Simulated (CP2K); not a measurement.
# BLYP-D3(BJ)/DZVP-MOLOPT-SR-GTH (core potential) run of GeCl2 (germanium dichloride)

Aim: the energy change on altering one bond length of GeCl2 (germanium dichloride) at BLYP-D3(BJ)/DZVP-MOLOPT-SR-GTH (core potential), from 2 runs. 

Program for the calculation: CP2K 2026.2.

**What is known from experiment.**

The values below come from reference works and concern the single bent molecule, in the gas except where a matrix is named.

Gas electron diffraction gives a Ge–Cl bond length of 2.183 Å and a Cl–Ge–Cl angle of 100.3° [2]. Both are thermal averages. Vibrational averaging makes the diffraction distance longer than the equilibrium distance r_e, by roughly 0.01 Å here, so it does not allow a direct test of r_e at the level of thousandths of an ångström.

For the ¹A₁ ground state in the gas, the symmetric stretch ν₁ is 391 cm⁻¹ and the bend ν₂ is 159 cm⁻¹ [3]. Raman spectra of the molecule isolated in solid N₂ at 5 K give ν₁ = 390 cm⁻¹ and ν₃ = 362 cm⁻¹ [4]. The ν₃ value thus belongs to a molecule perturbed by its host and is a looser guide to the free one.

The origin T₀₀ of the transition from ¹A₁ to the triplet ³B₁ lies at 22315.0 cm⁻¹ [3]. It connects vibrational ground levels, so its counterpart is an adiabatic singlet–triplet separation with zero-point energies included, not a vertical excitation.

The enthalpy of formation of the gas from the elements at 298 K is −171 ± 5 kJ/mol [1], which allows a check on energies only to within that margin.

Sources

[1] a printed reference work, on enthalpies of formation of free radicals
[2] a printed reference work, on gas-phase molecular structures, bond lengths and angles
[3] a printed reference work, on spectroscopy of triatomic heavy carbene analogs
[4] a printed reference work, on Raman vibrational frequencies of matrix-isolated small molecules

The runs below aren't set against these values.

**1. The structure to begin with**

The species is GeCl2 (3 atoms), meant as a singlet with charge 0. As SMILES, `Cl[Ge]Cl`. The shape is that of a PBE0-D4/def2-TZVP optimisation.

Bond lengths: Cl1–Ge2 2.182 Å, Ge2–Cl3 2.182 Å. Angles: Cl1–Ge2–Cl3 100.0°.

**2. A single-point energy at BLYP-D3(BJ)/DZVP-MOLOPT-SR-GTH (core potential)**

Input file calc.inp:

```
&GLOBAL
    PROJECT calc
    RUN_TYPE ENERGY
    PRINT_LEVEL MEDIUM
&END GLOBAL

&FORCE_EVAL
    METHOD QUICKSTEP
    &DFT
        BASIS_SET_FILE_NAME BASIS_MOLOPT
        POTENTIAL_FILE_NAME GTH_POTENTIALS
        # Quickstep
        &QS
            METHOD GPW
            EPS_DEFAULT 1.0E-10
        &END QS
        &MGRID
            CUTOFF 400
            REL_CUTOFF 50
            NGRIDS 4
        &END MGRID
        &POISSON
            PERIODIC NONE
            POISSON_SOLVER MULTIPOLE
        &END POISSON
        # SCF settings
        &SCF
            SCF_GUESS ATOMIC
            EPS_SCF 1.0E-06
            MAX_SCF 50
            &OT
                MINIMIZER DIIS
                PRECONDITIONER FULL_SINGLE_INVERSE
            &END OT
            &OUTER_SCF
                EPS_SCF 1.0E-06
                MAX_SCF 8
            &END OUTER_SCF
        &END SCF
        # functional
        &XC
            &XC_FUNCTIONAL BLYP
            &END XC_FUNCTIONAL
            &VDW_POTENTIAL
                POTENTIAL_TYPE PAIR_POTENTIAL
                &PAIR_POTENTIAL
                    TYPE DFTD3(BJ)
                    PARAMETER_FILE_NAME dftd3.dat
                    REFERENCE_FUNCTIONAL BLYP
                    R_CUTOFF 15
                &END PAIR_POTENTIAL
            &END VDW_POTENTIAL
        &END XC
        &PRINT
            &MOMENTS
                PERIODIC F
                REFERENCE COM
                MAX_MOMENT 1
            &END MOMENTS
            &MO_CUBES
                NLUMO 5
                NHOMO -1
                WRITE_CUBE F
            &END MO_CUBES
            &HIRSHFELD OFF
            &END HIRSHFELD
        &END PRINT
    &END DFT
    # structure
    &SUBSYS
        &CELL
            ABC 7.9 10.3 8.3
            PERIODIC NONE
        &END CELL
        &COORD
            Cl    -0.065420    -1.681680     0.422740
            Ge    -0.421210     0.067170    -0.832020
            Cl     0.486630     1.614500     0.409270
        &END COORD
        &TOPOLOGY
            &CENTER_COORDINATES
            &END CENTER_COORDINATES
        &END TOPOLOGY
        &KIND Cl
            BASIS_SET DZVP-MOLOPT-SR-GTH-q7
            POTENTIAL GTH-BLYP-q7
        &END KIND
        &KIND Ge
            BASIS_SET DZVP-MOLOPT-SR-GTH-q4
            POTENTIAL GTH-BLYP-q4
        &END KIND
    &END SUBSYS
&END FORCE_EVAL
```

The run is started by

```
$ OMP_NUM_THREADS=1 cp2k.psmp -i calc.inp -o calc.out
```

Standard output, cut to the lines that bear on the results:

```text
CP2K| version string:                                       CP2K version 2026.2
[...]
 GLOBAL| Method name                                                        CP2K
[...]
 GLOBAL| Run type                                                         ENERGY
[...]
 DFT| Spin restricted Kohn-Sham (RKS) calculation                            RKS
 DFT| Multiplicity                                                             1
[...]
 DFT| Charge                                                                   0
[...]
 FUNCTIONAL| BECKE88:
 FUNCTIONAL| LYP:
[...]
 QS| Method:                                                                 GPW
[...]
 QS| Density cutoff [a.u.]:                                                200.0
[...]
 QS| Relative density cutoff [a.u.]:                                        25.0
[...]
                             - Atoms:                                          3
[...]
                             - Spherical basis functions:                     39
[...]
 Number of electrons:                                                         18
[...]
     1 OT DIIS     0.80E-01    1.4     0.21500950       -32.8680010255 -3.29E+01
[...]
    24 OT DIIS     0.80E-01    1.3     0.00000085       -33.8344782345 -2.48E-10
  *** SCF run converged in    24 steps ***
[...]
  Overlap energy of the core charge distribution:               0.00000001628012
  Self energy of the core charge distribution:                -75.78589979543936
  Core Hamiltonian energy:                                     17.47483177920281
  Hartree energy:                                              31.33479581543881
  Exchange-correlation energy:                                 -6.85041429130600
  Dispersion energy:                                           -0.00779175863945
  Total energy:                                               -33.83447823446308
[...]
                     Mulliken Population Analysis
 #  Atom  Element  Kind  Atomic population                           Net charge
       1     Cl       1          7.279950                             -0.279950
       2     Ge       2          3.439651                              0.560349
       3     Cl       1          7.280399                             -0.280399
 # Total charge                             18.000000                  0.000000
[...]
  Dipole moment [Debye]
    X= -0.9862691E+00 Y=  0.1566100E+00 Z= -0.1939458E+01  Total=      2.1814560
[...]
 HOMO - LUMO gap [eV] :    3.323505
 ENERGY| Total FORCE_EVAL ( QS ) energy [hartree]            -33.834478234463077
[...]
```

It took 35 s on 1 thread of Intel Xeon Platinum 8259CL at 2.50GHz (Skylake/Cascade Lake), shared host; peak memory 0.62 GiB.

**3. The distorted shape**

calc.inp: that of step 2 with these lines changed.

```diff
@@ -11,3 +11,4 @@
         POTENTIAL_FILE_NAME GTH_POTENTIALS
-        # Quickstep
+        CHARGE 0
+        MULTIPLICITY 1
         &QS
@@ -25,3 +26,2 @@
         &END POISSON
-        # SCF settings
         &SCF
@@ -29,13 +29,13 @@
             EPS_SCF 1.0E-06
-            MAX_SCF 50
-            &OT
-                MINIMIZER DIIS
-                PRECONDITIONER FULL_SINGLE_INVERSE
-            &END OT
-            &OUTER_SCF
-                EPS_SCF 1.0E-06
-                MAX_SCF 8
-            &END OUTER_SCF
+            MAX_SCF 150
+            ADDED_MOS 10
+            &DIAGONALIZATION
+                ALGORITHM STANDARD
+            &END DIAGONALIZATION
+            &MIXING
+                METHOD BROYDEN_MIXING
+                ALPHA 0.2
+                NBUFFER 8
+            &END MIXING
         &END SCF
-        # functional
         &XC
@@ -59,7 +59,11 @@
             &END MOMENTS
-            &MO_CUBES
-                NLUMO 5
-                NHOMO -1
-                WRITE_CUBE F
-            &END MO_CUBES
+            &MO ON
+                ENERGIES T
+                OCCUPATION_NUMBERS T
+                NDIGITS 6
+                &EACH
+                    QS_SCF 0
+                &END EACH
+                ADD_LAST NUMERIC
+            &END MO
             &HIRSHFELD OFF
@@ -68,6 +72,5 @@
     &END DFT
-    # structure
     &SUBSYS
         &CELL
-            ABC 7.9 10.3 8.3
+            ABC [angstrom] 7.9 11.7 9.3
             PERIODIC NONE
@@ -75,5 +78,6 @@
         &COORD
-            Cl    -0.065420    -1.681680     0.422740
-            Ge    -0.421210     0.067170    -0.832020
-            Cl     0.486630     1.614500     0.409270
+            UNIT bohr
+            Cl     0.4142431    -5.8217568     2.6957586
+            Ge    -0.7959715     0.1269329    -1.5722899
+            Cl     0.9195974     3.0509628     0.7734082
         &END COORD
```

The run is started by

```
$ OMP_NUM_THREADS=1 cp2k.psmp -i calc.inp > calc.out 2>&1
```

Standard output, cut to the lines that bear on the results:

```text
CP2K| version string:                                       CP2K version 2026.2
[...]
 GLOBAL| Method name                                                        CP2K
[...]
 GLOBAL| Run type                                                         ENERGY
[...]
 DFT| Spin restricted Kohn-Sham (RKS) calculation                            RKS
 DFT| Multiplicity                                                             1
[...]
 DFT| Charge                                                                   0
[...]
 FUNCTIONAL| BECKE88:
 FUNCTIONAL| LYP:
[...]
 QS| Method:                                                                 GPW
[...]
 QS| Density cutoff [a.u.]:                                                200.0
[...]
 QS| Relative density cutoff [a.u.]:                                        25.0
[...]
                             - Atoms:                                          3
[...]
                             - Spherical basis functions:                     39
[...]
 Number of electrons:                                                         18
[...]
     1 NoMix/Diag. 0.20E+00    1.7     0.57655751       -33.6131528617 -3.36E+01
[...]
    44 Broy./Diag. 0.20E+00    2.3     0.00000083       -33.7324534588  1.18E-06
  *** SCF run converged in    44 steps ***
[...]
  Overlap energy of the core charge distribution:               0.00000000814474
  Self energy of the core charge distribution:                -75.78589979543936
  Core Hamiltonian energy:                                     17.23726117176259
  Hartree energy:                                              31.56047711419073
  Exchange-correlation energy:                                 -6.73899059418954
  Dispersion energy:                                           -0.00530136325984
  Total energy:                                               -33.73245345879069
[...]
                     Mulliken Population Analysis
 #  Atom  Element  Kind  Atomic population                           Net charge
       1     Cl       1          7.454115                             -0.454115
       2     Ge       2          3.364284                              0.635716
       3     Cl       1          7.181601                             -0.181601
 # Total charge                             18.000000                 -0.000000
[...]
 ENERGY| Total FORCE_EVAL ( QS ) energy [hartree]            -33.732453458790687
[...]
```

Run time: 1.8 min. Hardware: 1 thread of Intel Xeon Platinum 8259CL at 2.50GHz (Skylake/Cascade Lake), shared host; peak memory 1.3 GiB.

**4. Summary of results**

Level: BLYP-D3(BJ)/DZVP-MOLOPT-SR-GTH (core potential).

| quantity | value |
| --- | --- |
| first shape: total energy | -33.83448 Eh |
| first shape: dipole moment | 2.18 D |
| first shape: HOMO energy | -6.65 eV |
| first shape: LUMO energy | -3.33 eV |
| first shape: HOMO–LUMO gap | 3.32 eV |
| first shape: dispersion energy | -20.46 kJ/mol |
| distorted shape: total energy | -33.73245 Eh |
| distorted shape: dipole moment | 8.19 D |
| distorted shape: HOMO energy | -5.03 eV |
| distorted shape: LUMO energy | -4.90 eV |
| distorted shape: HOMO–LUMO gap | 0.14 eV |
| distorted shape: dispersion energy | -13.92 kJ/mol |
| energy change with the Cl1–Ge2 bond stretched from 2.182 to 3.927 Å | 2.776 eV |

One bond (distorted shape) is far stretched, which a spin-restricted single reference describes badly; a broken-symmetry solution may lie lower. With the Cl1–Ge2 bond stretched from 2.182 to 3.927 Å the energy rises by 2.78 eV (64 kcal/mol). The first shape isn't relaxed at this level, so the change isn't measured from a minimum. A restricted reference can't describe the breaking bond well at this length.
